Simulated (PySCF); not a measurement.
# BrF: NMR shieldings, spin-spin couplings, relativistic core levels

Aim: compute the NMR shieldings, spin-spin couplings, relativistic core levels of BrF (`FBr`).

Programs: PySCF 2.14.0, with routines of our own; each step states its level. All values are computed. Atoms count from 0.

**What is known from experiment.**

All values here are compiled ones for gaseous BrF, better suited to checking a calculation broadly than to fine tests.

The bond length is given as 1.76 Å, mainly from molecular spectroscopy [4], and as 1.7556 Å [5]. The second is an older value, slightly below the usual equilibrium length of 1.76 Å, so its last two digits should carry little weight.

The bond dissociation energy is 59.4 kcal/mol at 298 K [9]. The same figure recurs elsewhere [10][11] and counts once; it is old, and some later compilations give more. A static calculation without spin-orbit coupling should come out roughly 4 kcal/mol higher, mostly because of the splitting in atomic bromine. Zero-point energy, about 1 kcal/mol, is nearly cancelled by the thermal correction to 298 K.

The formation enthalpy is −58.6 kJ/mol at 298.15 K [1], −12.1 ± 0.4 kcal/mol (about −51 kJ/mol) at 0 K [3], and −93.8 kJ/mol in another compilation [2]. The first two agree once the heat content of the elements, chiefly condensed bromine, is allowed for. Combined with the enthalpies of the gaseous atoms, −58.6 kJ/mol also reproduces the dissociation energy above, whereas −93.8 kJ/mol would require a bond stronger by some 35 kJ/mol and is doubtful.

The dipole moment is listed as 1.42 D [6] and 1.29 D [7]. The lower figure is an old microwave value, and later measurements support the higher.

The ⁷⁹Br quadrupole coupling is 1089.0 MHz in magnitude [8], an old value that tests the size of the computed field gradient but not its sign.

Sources

[1] a printed reference work, on standard electrode potentials and thermochemical data tables
[2] a printed reference work, on standard thermodynamic properties of inorganic substances
[3] a printed reference work, on enthalpies of formation of small gas molecules
[4] a printed reference work, on bond energies and bond lengths of simple molecules
[5] a printed reference work, on bond force constants and lengths of diatomic molecules
[6] a printed reference work, on molecular shape, bond polarity and dipole moments
[7] a printed reference work, on preparation and properties of halogen fluorides
[8] a printed reference work, on nuclear quadrupole coupling in diatomic halides
[9] a printed reference work, on bond dissociation energies of gaseous molecules
[10] a printed reference work, on lone pairs, electronegativity and diatomic bond energies
[11] a printed reference work, on thermodynamic properties of gaseous interhalogen compounds

This is context; the session makes no direct comparison.

### 1 The system as given

2 atoms, charge 0, multiplicity 1; geometry from: GFN2-xTB.

### 2 Optimising the geometry at PBE0-D3(BJ)/def2-SVP

What the job is given:

```
{"job": {"xc": "PBE0", "basis": "def2-SVP", "d3": "d3bj", "grid": 1, "maxiter": 30, "shake": 0.01, "kind": "geom"}, "charge": 0, "multiplicity": 1}
F      0.921470    -0.028680     0.001610
Br    -0.903980    -0.000140    -0.013740
```

The run is started by

```console
> OMP_NUM_THREADS=1 python heavy_run.py task.json out
```

The driver reads the jobs from task.json and runs them one after another.

Log:

```text
step   0  E = -2673.13886269  max force = 0.024358
step   1  E = -2673.14015664  max force = 0.000332
step   2  E = -2673.14015765  max force = 0.000058
optimisation converged
```

Run time: 3.1 s. Hardware: 1 thread of Arm Neoverse N1, shared host; peak memory 0.26 GiB.

Relaxation path:

| step | energy from step 0 (eV) | largest force component (eV/Å) |
| --- | --- | --- |
| 0 | 0.0000 | 1.2525 |
| 1 | -0.0352 | 0.0171 |
| 2 | -0.0352 | 0.0030 |

The bond:

| bond | before (Å) | after (Å) | change (Å) |
| --- | --- | --- | --- |
| F0–Br1 | 1.826 | 1.772 | -0.054 |

The next job starts from the end point, and lists it.

| at the end point | value |
| --- | --- |
| point group (found at 0.08 Å tolerance) | Cinfv |
| rotational constants (GHz, main isotopes) | 10.515, 10.515 |
| dipole moment (D) | 1.58 |

### 3 NMR shieldings: PBE0/pcJ-2 Br:dyall-v3z (triple-zeta basis), spin–orbit

What the job is given:

```
{"job": {"kind": "hnmr", "xc": "PBE0", "basis": {"default": "pcJ-2", "Br": "dyall-v3z"}, "rel": "so"}, "charge": 0, "multiplicity": 1}
F      0.894503    -0.025353    -0.000213
Br    -0.877013    -0.003467    -0.011917
```

With the program's defaults for keys left out, this is: PBE0/pcJ-2 Br:dyall-v3z GIAO NMR shielding, X2C with spin-orbit coupling, screened-nuclear two-electron part, Gaussian nuclei, gas phase.

Log:

```text
spin-free SCF
coarse grid: 12632 points
cycle   1  E = -2705.8439436515  dE =  4.084e-02  |g| = 4.812e-01  |ddm| = 1.125e+00
cycle   2  E = -2705.7474921049  dE =  9.645e-02  |g| = 8.987e-01  |ddm| = 5.560e-01
cycle   3  E = -2705.8753952878  dE = -1.279e-01  |g| = 7.772e-02  |ddm| = 3.832e-01
cycle   4  E = -2705.8763000217  dE = -9.047e-04  |g| = 2.807e-02  |ddm| = 4.374e-02
cycle   5  E = -2705.8764021243  dE = -1.021e-04  |g| = 5.435e-03  |ddm| = 1.315e-02
cycle   6  E = -2705.8764037015  dE = -1.577e-06  |g| = 7.273e-04  |ddm| = 1.433e-03
final grid: 24680 points
cycle   7  E = -2705.8763234939  dE = -6.666e-07  |g| = 4.502e-03  |ddm| = 7.247e-04
cycle   8  E = -2705.8763231820  dE =  3.119e-07  |g| = 1.708e-03  |ddm| = 1.015e-03
cycle   9  E = -2705.8763226658  dE =  5.162e-07  |g| = 2.493e-03  |ddm| = 1.597e-03
cycle  10  E = -2705.8763236256  dE = -9.598e-07  |g| = 1.136e-04  |ddm| = 9.706e-04
cycle  11  E = -2705.8763236275  dE = -1.939e-09  |g| = 3.489e-06  |ddm| = 5.682e-05
converged SCF energy = -2705.8763236275
two-component SCF
cycle   1  E = -2705.8085993386  dE = -2.706e+03  |FDS-SDF| = 2.628e+01
cycle   2  E = -2705.9559833685  dE = -1.474e-01  |FDS-SDF| = 9.742e-02
cycle   3  E = -2705.9562914716  dE = -3.081e-04  |FDS-SDF| = 7.227e-03
cycle   4  E = -2705.9563791687  dE = -8.770e-05  |FDS-SDF| = 4.160e-03
cycle   5  E = -2705.9564150574  dE = -3.589e-05  |FDS-SDF| = 2.967e-03
cycle   6  E = -2705.9564302023  dE = -1.514e-05  |FDS-SDF| = 6.412e-04
cycle   7  E = -2705.9564308114  dE = -6.091e-07  |FDS-SDF| = 5.285e-04
cycle   8  E = -2705.9564308941  dE = -8.270e-08  |FDS-SDF| = 1.358e-04
cycle   9  E = -2705.9564309101  dE = -1.596e-08  |FDS-SDF| = 2.931e-05
converged, E = -2705.9564309101

Field gradients (au) and densities at the nuclei (bohr^-3)
atom        Vxx        Vyy        Vzz        centre      nuclear mean
  0 F     -1.9443    -1.9444     3.8887        453.087        453.065
  1 Br    -7.7447    -7.7447    15.4894      44136.405      43496.852
without picture change
  1 Br                          16.0467                     78483.194

Core orbital energies (eV)
atom   shell        mean    spread
  1 Br 1s       -13366.803   0.000
  1 Br 2s        -1756.022   0.000
  1 Br 3s         -248.985   0.000
  1 Br 4s          -23.713   0.000
  1 Br 2p1/2     -1579.690   0.000
  1 Br 2p3/2     -1532.275   0.128
  1 Br 3p1/2      -187.287   0.000
  1 Br 3p3/2      -180.317   0.390
  1 Br 3d3/2       -73.365   0.425
  1 Br 3d5/2       -72.237   0.593

Shielding tensors (ppm)
atom      isotropic    diamagn.    paramagn.     s11        s22        s33       span
  0 F       743.10      464.67      278.43     561.80     833.76     833.76     271.96
  1 Br     -687.75     2978.43    -3666.18   -2525.12   -2525.11    2986.98    5512.10
```

Run time: 52 s. Hardware: 1 thread of Arm Neoverse N1, shared host; peak memory 0.75 GiB.

In short:

| quantity | value |
| --- | --- |
| energy from spin-orbit coupling | -0.0801 Eh |

### 4 Spin-spin couplings: PBE0/pcJ-2 Br:dyall-v3z (triple-zeta basis), spin–orbit

What the job is given:

```
{"job": {"kind": "hj", "xc": "PBE0", "basis": {"default": "pcJ-2", "Br": "dyall-v3z"}, "rel": "so", "atoms": [1]}, "charge": 0, "multiplicity": 1}
F      0.894503    -0.025353    -0.000213
Br    -0.877013    -0.003467    -0.011917
```

Method: PBE0/pcJ-2 Br:dyall-v3z indirect spin-spin coupling, X2C with spin-orbit coupling, screened-nuclear two-electron part, Gaussian nuclei, gas phase.

Log:

```text
spin-free SCF
coarse grid: 12632 points
cycle   1  E = -2705.8439436515  dE =  4.084e-02  |g| = 4.812e-01  |ddm| = 1.125e+00
cycle   2  E = -2705.7474921049  dE =  9.645e-02  |g| = 8.987e-01  |ddm| = 5.560e-01
cycle   3  E = -2705.8753952878  dE = -1.279e-01  |g| = 7.772e-02  |ddm| = 3.832e-01
cycle   4  E = -2705.8763000217  dE = -9.047e-04  |g| = 2.807e-02  |ddm| = 4.374e-02
cycle   5  E = -2705.8764021243  dE = -1.021e-04  |g| = 5.435e-03  |ddm| = 1.315e-02
cycle   6  E = -2705.8764037015  dE = -1.577e-06  |g| = 7.273e-04  |ddm| = 1.433e-03
final grid: 24680 points
cycle   7  E = -2705.8763234939  dE = -6.666e-07  |g| = 4.502e-03  |ddm| = 7.247e-04
cycle   8  E = -2705.8763231820  dE =  3.119e-07  |g| = 1.708e-03  |ddm| = 1.015e-03
cycle   9  E = -2705.8763226658  dE =  5.162e-07  |g| = 2.493e-03  |ddm| = 1.597e-03
cycle  10  E = -2705.8763236256  dE = -9.598e-07  |g| = 1.136e-04  |ddm| = 9.706e-04
cycle  11  E = -2705.8763236275  dE = -1.939e-09  |g| = 3.489e-06  |ddm| = 5.682e-05
converged SCF energy = -2705.8763236275
two-component SCF
cycle   1  E = -2705.8085993386  dE = -2.706e+03  |FDS-SDF| = 2.628e+01
cycle   2  E = -2705.9559833685  dE = -1.474e-01  |FDS-SDF| = 9.742e-02
cycle   3  E = -2705.9562914716  dE = -3.081e-04  |FDS-SDF| = 7.227e-03
cycle   4  E = -2705.9563791687  dE = -8.770e-05  |FDS-SDF| = 4.160e-03
cycle   5  E = -2705.9564150574  dE = -3.589e-05  |FDS-SDF| = 2.967e-03
cycle   6  E = -2705.9564302023  dE = -1.514e-05  |FDS-SDF| = 6.412e-04
cycle   7  E = -2705.9564308114  dE = -6.091e-07  |FDS-SDF| = 5.285e-04
cycle   8  E = -2705.9564308941  dE = -8.270e-08  |FDS-SDF| = 1.358e-04
cycle   9  E = -2705.9564309101  dE = -1.596e-08  |FDS-SDF| = 2.931e-05
converged, E = -2705.9564309101

Indirect spin-spin couplings
  i        j     bonds      J/Hz   K/1e19 T2/J   anisotropy/Hz
  1  79Br   0  19F    1     5917.42     2081.72     -6465.3
```

Wall time 44 s (1 thread of Arm Neoverse N1, shared host); peak memory 0.61 GiB.

From this job:

| quantity | value |
| --- | --- |
| energy from spin-orbit coupling | -0.0801 Eh |

### 5 Relativistic core levels: PBE0/pcJ-2 Br:dyall-v3z (triple-zeta basis), spin–orbit

What the job is given:

```
{"job": {"kind": "hxps", "xc": "PBE0", "basis": {"default": "pcJ-2", "Br": "dyall-v3z"}, "rel": "so", "holes": [[1, "3d"]]}, "charge": 0, "multiplicity": 1}
F      0.894503    -0.025353    -0.000213
Br    -0.877013    -0.003467    -0.011917
```

Method: PBE0/pcJ-2 Br:dyall-v3z core ionisation, delta-SCF with one localised hole, X2C with spin-orbit coupling, screened-nuclear two-electron part, Gaussian nuclei, gas phase.

Log:

```text
spin-free SCF
coarse grid: 12632 points
cycle   1  E = -2705.8439436515  dE =  4.084e-02  |g| = 4.812e-01  |ddm| = 1.125e+00
cycle   2  E = -2705.7474921049  dE =  9.645e-02  |g| = 8.987e-01  |ddm| = 5.560e-01
cycle   3  E = -2705.8753952878  dE = -1.279e-01  |g| = 7.772e-02  |ddm| = 3.832e-01
cycle   4  E = -2705.8763000217  dE = -9.047e-04  |g| = 2.807e-02  |ddm| = 4.374e-02
cycle   5  E = -2705.8764021243  dE = -1.021e-04  |g| = 5.435e-03  |ddm| = 1.315e-02
cycle   6  E = -2705.8764037015  dE = -1.577e-06  |g| = 7.273e-04  |ddm| = 1.433e-03
final grid: 24680 points
cycle   7  E = -2705.8763234939  dE = -6.666e-07  |g| = 4.502e-03  |ddm| = 7.247e-04
cycle   8  E = -2705.8763231820  dE =  3.119e-07  |g| = 1.708e-03  |ddm| = 1.015e-03
cycle   9  E = -2705.8763226658  dE =  5.162e-07  |g| = 2.493e-03  |ddm| = 1.597e-03
cycle  10  E = -2705.8763236256  dE = -9.598e-07  |g| = 1.136e-04  |ddm| = 9.706e-04
cycle  11  E = -2705.8763236275  dE = -1.939e-09  |g| = 3.489e-06  |ddm| = 5.682e-05
converged SCF energy = -2705.8763236275
two-component SCF
cycle   1  E = -2705.8085993386  dE = -2.706e+03  |FDS-SDF| = 2.628e+01
cycle   2  E = -2705.9559833685  dE = -1.474e-01  |FDS-SDF| = 9.742e-02
cycle   3  E = -2705.9562914716  dE = -3.081e-04  |FDS-SDF| = 7.227e-03
cycle   4  E = -2705.9563791687  dE = -8.770e-05  |FDS-SDF| = 4.160e-03
cycle   5  E = -2705.9564150574  dE = -3.589e-05  |FDS-SDF| = 2.967e-03
cycle   6  E = -2705.9564302023  dE = -1.514e-05  |FDS-SDF| = 6.412e-04
cycle   7  E = -2705.9564308114  dE = -6.091e-07  |FDS-SDF| = 5.285e-04
cycle   8  E = -2705.9564308941  dE = -8.270e-08  |FDS-SDF| = 1.358e-04
cycle   9  E = -2705.9564309101  dE = -1.596e-08  |FDS-SDF| = 2.931e-05
converged, E = -2705.9564309101

Field gradients (au) and densities at the nuclei (bohr^-3)
atom        Vxx        Vyy        Vzz        centre      nuclear mean
  0 F     -1.9443    -1.9444     3.8887        453.087        453.065
  1 Br    -7.7447    -7.7447    15.4894      44136.405      43496.852
without picture change
  1 Br                          16.0467                     78483.194

Core orbital energies (eV)
atom   shell        mean    spread
  1 Br 1s       -13366.803   0.000
  1 Br 2s        -1756.022   0.000
  1 Br 3s         -248.985   0.000
  1 Br 4s          -23.713   0.000
  1 Br 2p1/2     -1579.690   0.000
  1 Br 2p3/2     -1532.275   0.128
  1 Br 3p1/2      -187.287   0.000
  1 Br 3p3/2      -180.317   0.390
  1 Br 3d3/2       -73.365   0.425
  1 Br 3d5/2       -72.237   0.593

hole in 3d5/2 of atom 1
cycle   1  E = -2702.7280296182  dE = -2.703e+03  |FDS-SDF| = 2.191e+00
cycle   2  E = -2702.7681063682  dE = -4.008e-02  |FDS-SDF| = 2.273e+00
cycle   3  E = -2703.0466951745  dE = -2.786e-01  |FDS-SDF| = 3.994e-01
cycle   4  E = -2703.0641453264  dE = -1.745e-02  |FDS-SDF| = 1.698e-01
cycle   5  E = -2703.0686441205  dE = -4.499e-03  |FDS-SDF| = 9.739e-03
cycle   6  E = -2703.0686661075  dE = -2.199e-05  |FDS-SDF| = 2.650e-03
cycle   7  E = -2703.0686695633  dE = -3.456e-06  |FDS-SDF| = 1.222e-03
cycle   8  E = -2703.0686715812  dE = -2.018e-06  |FDS-SDF| = 8.221e-04
cycle   9  E = -2703.0686732897  dE = -1.708e-06  |FDS-SDF| = 2.209e-04
cycle  10  E = -2703.0686733808  dE = -9.118e-08  |FDS-SDF| = 6.240e-05
converged, E = -2703.0686733808

Core binding energies (eV)
atom   line    delta-SCF   -orbital   splitting
  1 Br 3d5/2      78.487      72.24     1.128
```

It took 29 s on 1 thread of Arm Neoverse N1, shared host; peak memory 0.73 GiB.

From this job:

| quantity | value |
| --- | --- |
| energy from spin-orbit coupling | -0.0801 Eh |

### 6 Results

| quantity | value |
| --- | --- |
| point group | Cinfv |
| rotational constants (main isotopes) | 10.51, 10.51 GHz |
| energy from spin-orbit coupling (step 3, PBE0/pcJ-2 Br:dyall-v3z (triple-zeta basis), spin–orbit) | -0.0801 Eh |
| shieldings (step 3, PBE0/pcJ-2 Br:dyall-v3z (triple-zeta basis), spin–orbit) | F0 743.1, Br1 -687.7 ppm |
| energy from spin-orbit coupling (step 4, PBE0/pcJ-2 Br:dyall-v3z (triple-zeta basis), spin–orbit) | -0.0801 Eh |
| largest reduced coupling (step 4, PBE0/pcJ-2 Br:dyall-v3z (triple-zeta basis), spin–orbit) | Br1–F0: J = 5917.4 Hz, K = 2082·10¹⁹ T²/J |
| Br1 3d5/2 binding energy (step 5, PBE0/pcJ-2 Br:dyall-v3z (triple-zeta basis), spin–orbit) | 78.5 eV, 3d3/2 79.6 eV |
| energy from spin-orbit coupling (step 5, PBE0/pcJ-2 Br:dyall-v3z (triple-zeta basis), spin–orbit) | -0.0801 Eh |

The optimisation took 2 steps and gained 0.035 eV; among the close pairs (by a distance rule), F0–Br1 changed most, from 1.826 to 1.772 Å. In step 3, Br1 has the widest tensor, 5512 ppm.
